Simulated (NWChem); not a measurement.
**C3H4 (cyclopropene) at 6 levels**

Aim: a comparison of 6 runs (HF/STO-3G, HF/def2-SVP, PBE0/def2-SVP, B3LYP/6-31G*, B3LYP/6-311G**, MP2/aug-cc-pVDZ) of C3H4 (cyclopropene). 

The results are computed with NWChem 7.3.0.

**Experimental background.**

Cyclopropene, C₃H₄: gas-phase structure, dipole moment and proton coupling

Cyclopropene is a planar three-membered carbon ring of C₂ᵥ symmetry, in which a C=C double bond of 1.2934 ± 0.0003 Å is closed by a methylene group through two equal C–C single bonds of 1.5051 ± 0.0003 Å [1]. These lengths imply a ring angle of only about 51° at the methylene carbon. The olefinic C–H bonds measure 1.0719 ± 0.0006 Å and the methylene C–H bonds 1.0853 ± 0.0008 Å [1]. The olefinic hydrogens are bent far outward, with an H–C=C angle of 149.95 ± 0.06°, while the methylene H–C–H angle is 114.32 ± 0.12° [1].

All these parameters are compiled values from microwave spectroscopy of the gas. They belong to the rₘ(ρ) structure, in which the moments of inertia of the isotopologues are scaled to remove most of the vibrational contribution, so they are best compared with a computed equilibrium geometry.

The total dipole moment of the free molecule is 0.45 D, a compiled value [2]; by symmetry it lies along the twofold axis. The three-bond coupling between the two olefinic protons, from ¹H NMR, probably in solution rather than the gas, is compiled as 1.3 Hz [3]. This is far below the roughly 10 Hz usual for cis protons on an open-chain double bond, a reduction commonly attributed to the wide H–C=C angles.

Sources

[1] a printed reference work, on gas-phase structures of small organic molecules
[2] a printed reference work, on calculated versus experimental dipole moments of hydrocarbons
[3] a printed reference work, on proton NMR spin systems and coupling constants

The runs below aren't set against these values.

### 1 The structure to begin with

C3H4 has 7 atoms, charge 0, and is taken as a singlet. SMILES: `C1=CC1`. The coordinates come from a PBE0-D4/def2-TZVP relaxation.

Bond lengths: C1–C2 1.287 Å, C1–C3 1.498 Å, C2–C3 1.498 Å, C1–H4 1.076 Å, C2–H5 1.076 Å, C3–H6 1.091 Å, C3–H7 1.091 Å. Some angles: C1–C2–C3 64.6°, C2–C1–C3 64.6°, C1–C3–C2 50.9°, C1–C2–H5 149.8°, C3–C2–H5 145.6°, C2–C1–H4 149.8°, C3–C1–H4 145.6°, C1–C3–H6 119.6°, C1–C3–H7 119.6°, C2–C3–H6 119.6°.

### 2 Energy and gradient at HF/STO-3G (run 1)

c3h4.nw

```
start c3h4
title "C3H4"
memory total 2200 mb
geometry units bohr noautosym nocenter noautoz
  C  -1.42124412 -0.46965363 -0.71180314
  C   0.40623443  1.05529866 -1.21180577
  C   0.64458558 -0.37191700  1.22159456
  H  -3.20325586 -1.30678341 -1.22280398
  H   1.26736372  2.42376273 -2.44600480
  H   0.32208492  0.60097070  3.00946444
  H   1.98423133 -1.93167804  1.36133980
end
basis spherical bse
  * library STO-3G
end
scf
  thresh 1e-08
  maxiter 80
end
task scf gradient
```

Run with:

```sh
nwchem c3h4.nw > c3h4.out
```

The program printed:

```text
[...]
  functions       =    19
[...]
  wavefunction    = RHF
[...]
         Total SCF energy =   -114.400875441503
      One-electron energy =   -280.933419878431
      Two-electron energy =    102.420050702966
 Nuclear repulsion energy =     64.112493733963
        Time for solution =      0.2s
[...]
                         RHF ENERGY GRADIENTS
    atom               coordinates                        gradient
                 x          y          z           x          y          z
   1 C      -1.421244  -0.469654  -0.711803   -0.015170  -0.011796   0.002811
   2 C       0.406234   1.055299  -1.211806    0.013939   0.012505  -0.005143
   3 C       0.644586  -0.371917   1.221595    0.002689  -0.001549   0.005102
   4 H      -3.203256  -1.306783  -1.222804   -0.001032  -0.000068  -0.000937
   5 H       1.267364   2.423763  -2.446005   -0.000093   0.000718  -0.001195
   6 H       0.322085   0.600971   3.009464   -0.001947   0.002819   0.001449
   7 H       1.984231  -1.931678   1.361340    0.001614  -0.002628  -0.002086
[...]
```

It took 0.74 s on 1 thread of Intel Xeon 6975P-C (Granite Rapids), shared host; peak memory 0.1 GiB.

### 3 Energy and forces at HF/def2-SVP (run 2)

c3h4.xyz

```xyz
7
C3H4 gradient
C     -0.752090    -0.248530    -0.376670
C      0.214970     0.558440    -0.641260
C      0.341100    -0.196810     0.646440
H     -1.695090    -0.691520    -0.647080
H      0.670660     1.282600    -1.294370
H      0.170440     0.318020     1.592540
H      1.050010    -1.022200     0.720390
```

run.py

```python
from ase.io import read
from ase.calculators.nwchem import NWChem

molecule = read('c3h4.xyz')

calc = NWChem(
    label='c3h4',
    theory='scf',
    memory='2200 mb',
    basis='def2-SVP',
    basispar='spherical bse',
    scf={'nopen': '0', 'rhf': None, 'thresh': '1e-08', 'maxiter': '80'},
)
molecule.calc = calc

forces = molecule.get_forces()
print(f"energy = {molecule.get_potential_energy():.6f} eV")
print("forces (eV/A):")
for s, f in zip(molecule.symbols, forces):
    print(f"{s:2s} {f[0]:10.5f} {f[1]:10.5f} {f[2]:10.5f}")
print("dipole (e A):", molecule.get_dipole_moment().round(4))
```

Run with:

```sh
export ASE_NWCHEM_COMMAND="nwchem PREFIX.nwi > PREFIX.nwo"
python run.py
```

The program printed:

```text
energy = -3149.472784 eV
forces (eV/A):
C     0.49833    0.39250   -0.09991
C    -0.46491   -0.41174    0.16327
C    -0.10434    0.06011   -0.19803
H     0.00843   -0.00185    0.01142
H     0.00422   -0.00550    0.01260
H     0.04242   -0.03744    0.04211
H     0.01584    0.00386    0.06860
dipole (e A): [-0.0496  0.0286 -0.094 ]
```

The calculator wrote c3h4.nwi:

```
title "c3h4"

permanent_dir c3h4

scratch_dir c3h4

start c3h4

geometry units angstrom nocenter noautosym noautoz
  C  -7.5209000000000004e-01 -2.4853000000000000e-01 -3.7667000000000000e-01
  C  2.1496999999999999e-01 5.5844000000000005e-01 -6.4126000000000005e-01
  C  3.4110000000000001e-01 -1.9681000000000001e-01 6.4644000000000001e-01
  H  -1.6950900000000000e+00 -6.9152000000000002e-01 -6.4707999999999999e-01
  H  6.7066000000000003e-01 1.2826000000000000e+00 -1.2943700000000000e+00
  H  1.7044000000000001e-01 3.1802000000000002e-01 1.5925400000000001e+00
  H  1.0500100000000001e+00 -1.0222000000000000e+00 7.2038999999999997e-01
end

memory 2200 mb

basis spherical bse noprint
   * library def2-SVP
end

scf
  nopen 0
  rhf
  thresh 1e-08
  maxiter 80
end

task scf gradient
```

c3h4.nwo:

```text
Northwest Computational Chemistry Package (NWChem) 7.3.0
             --------------------------------------------------------

           Job information
           ---------------

    nwchem branch   = 7.3.0
    use scalapack   = T
    input           = c3h4.nwi
    prefix          = c3h4.
    data base       = c3h4/c3h4.db
    status          = startup
    nproc           =        1

           Memory information
           ------------------

[... 5 lines left out ...]
    hardfail = no
[... 137 lines left out ...]
         Quadratically convergent ROHF
[... 14 lines left out ...]
       Final RHF  results
[... 4 lines left out ...]
      Two-electron energy =    101.790462383401
[... 30 lines left out ...]
                       ROHF Final Molecular Orbital Analysis
[... 205 lines left out ...]
                 ----------------------------------------
                 |  Time  |  1-e(secs)   |  2-e(secs)   |
                 ----------------------------------------
                 |  CPU   |       0.00   |       0.30   |
                 ----------------------------------------
                 |  WALL  |       0.00   |       0.30   |
                 ----------------------------------------

 Task  times  cpu:        1.9s     wall:        1.9s
 Total times  cpu:        1.9s     wall:        1.9s
```

It took 2.8 s on 1 thread of Intel Xeon 6975P-C (Granite Rapids), shared host; peak memory 0.1 GiB.

### 4 Energy and gradient at PBE0/def2-SVP (run 3)

nw.nw

```
start nw
title "C3H4 gradient"
memory total 2200 mb
geometry units bohr noautosym nocenter noautoz
  C     -1.42124412    -0.46965363    -0.71180314
  C      0.40623443     1.05529866    -1.21180577
  C      0.64458558    -0.37191700     1.22159456
  H     -3.20325586    -1.30678341    -1.22280398
  H      1.26736372     2.42376273    -2.44600480
  H      0.32208492     0.60097070     3.00946444
  H      1.98423133    -1.93167804     1.36133980
end
basis spherical bse
  C library def2-SVP
  H library def2-SVP
end
dft
  xc pbe0
  grid xfine
  convergence energy 1e-08
  iterations 100
  mulliken
  print low
end
task dft gradient
```

Run with:

```sh
nwchem nw.nw > nw.out
```

The program printed:

```text
[...]
 d= 0,ls=0.0,diis     1   -116.3683584324 -1.80D+02  6.62D-03  1.77D-01     1.3
[...]
 d= 0,ls=0.0,diis     8   -116.3921696799 -2.84D-10  1.16D-07  1.04D-11     9.7
         Total DFT energy =     -116.392169679890
      One electron energy =     -282.020923355019
           Coulomb energy =      119.071810597970
    Exchange-Corr. energy =      -17.555550656803
 Nuclear repulsion energy =       64.112493733963
[...]
                         DFT ENERGY GRADIENTS
    atom               coordinates                        gradient
                 x          y          z           x          y          z
   1 C      -1.421244  -0.469654  -0.711803    0.004247   0.005042  -0.003473
   2 C       0.406234   1.055299  -1.211806   -0.006376  -0.003815  -0.000561
   3 C       0.644586  -0.371917   1.221595    0.002901  -0.001672   0.005503
   4 H      -3.203256  -1.306783  -1.222804    0.006879   0.003371   0.001757
   5 H       1.267364   2.423763  -2.446005   -0.003523  -0.005307   0.004603
   6 H       0.322085   0.600971   3.009464    0.000796  -0.003161  -0.006750
   7 H       1.984231  -1.931678   1.361340   -0.004925   0.005542  -0.001080
 Task  times  cpu:       11.6s     wall:       11.6s
 Total times  cpu:       11.6s     wall:       11.6s
```

It took 12 s on 1 thread of Intel Xeon 6975P-C (Granite Rapids), shared host; peak memory 0.14 GiB.

Runs 4 to 5 aren't shown in full; the table further down has their settings and results.

### 5 Energy and gradient at MP2/aug-cc-pVDZ (run 6)

work.nw

```
start work
title "C3H4"
memory 2200 mb
geometry noautosym nocenter noautoz
C     -0.752090    -0.248530    -0.376670
C      0.214970     0.558440    -0.641260
C      0.341100    -0.196810     0.646440
H     -1.695090    -0.691520    -0.647080
H      0.670660     1.282600    -1.294370
H      0.170440     0.318020     1.592540
H      1.050010    -1.022200     0.720390
end
basis spherical bse
* library aug-cc-pVDZ
end
scf
thresh 1e-08
maxiter 80
end
mp2
freeze core 3
tight
end
task mp2 gradient
```

Run with:

```sh
nwchem work.nw > work.out
```

The program printed:

```text
[...]
  functions       =   105
[...]
  wavefunction    = RHF
[...]
         Total SCF energy =   -115.836502288005
      One-electron energy =   -281.793764073780
      Two-electron energy =    101.844763430196
 Nuclear repulsion energy =     64.112498355578
        Time for solution =     13.6s
[...]
          Total MP2 energy          -116.248945400102
[...]
                         mp2 ENERGY GRADIENTS
    atom               coordinates                        gradient
                 x          y          z           x          y          z
   1 C      -1.421244  -0.469654  -0.711803    0.033134   0.022548  -0.001236
   2 C       0.406234   1.055299  -1.211806   -0.025912  -0.026717   0.014925
   3 C       0.644586  -0.371917   1.221594   -0.008296   0.004789  -0.015718
   4 H      -3.203256  -1.306783  -1.222804    0.006370   0.003038   0.001755
   5 H       1.267364   2.423763  -2.446005   -0.003144  -0.004899   0.004358
   6 H       0.322085   0.600971   3.009464    0.001277  -0.002958  -0.004374
   7 H       1.984231  -1.931678   1.361340   -0.003429   0.004199   0.000290
[...]
```

Wall time 35 s (1 thread of Intel Xeon 6975P-C (Granite Rapids), shared host); peak memory 0.3 GiB.

### 6 The series

```
run                               level  iteration cap  module  energy (Eh)  dipole moment (D)  HOMO energy (eV)  LUMO energy (eV)  wall time
  1                           HF/STO-3G             80     scf  -114.400875               0.53             -8.35              8.88     0.74 s
  2                         HF/def2-SVP             80     scf  -115.740991               0.53             -9.79              4.51      2.8 s
  3                       PBE0/def2-SVP            100     dft  -116.392170                  –                 –                 –       12 s
  4  B3LYP/6-31G* (spherical functions)            100     dft  -116.616589               0.52             -6.75              0.51       11 s
  5                      B3LYP/6-311G**            100     dft  -116.652741               0.50                 –                 –       17 s
  6                     MP2/aug-cc-pVDZ             80     mp2  -116.248945               0.48             -9.73              1.05       35 s
```

### 7 Results

```
                                                      quantity          value
                                           run 6: total energy  -116.24895 Eh
run 6: dipole moment (of the density that the program reports)         0.48 D
                    run 6: HOMO energy (Hartree–Fock orbitals)       -9.73 eV
                    run 6: LUMO energy (Hartree–Fock orbitals)        1.05 eV
                  run 6: HOMO–LUMO gap (Hartree–Fock orbitals)       10.78 eV
            run 6: correlation energy (3 core orbitals frozen)     -412.4 mEh
                               run 6: largest force on an atom     2.062 eV/Å
```

Over runs 1, 2, 4, 5, 6 the dipole moment (its size) runs from 0.48 D (MP2/aug-cc-pVDZ) to 0.53 D (HF/STO-3G). The two ends differ in method and basis. Over runs 1, 2, 4 the HOMO–LUMO gap runs from 7.26 eV (B3LYP/6-31G*) to 17.23 eV (HF/STO-3G). Totals of different functionals can't be ranked against each other. In run 1 the basis is minimal, so the values are rough. All runs together took 79 s, the longest 35 s.
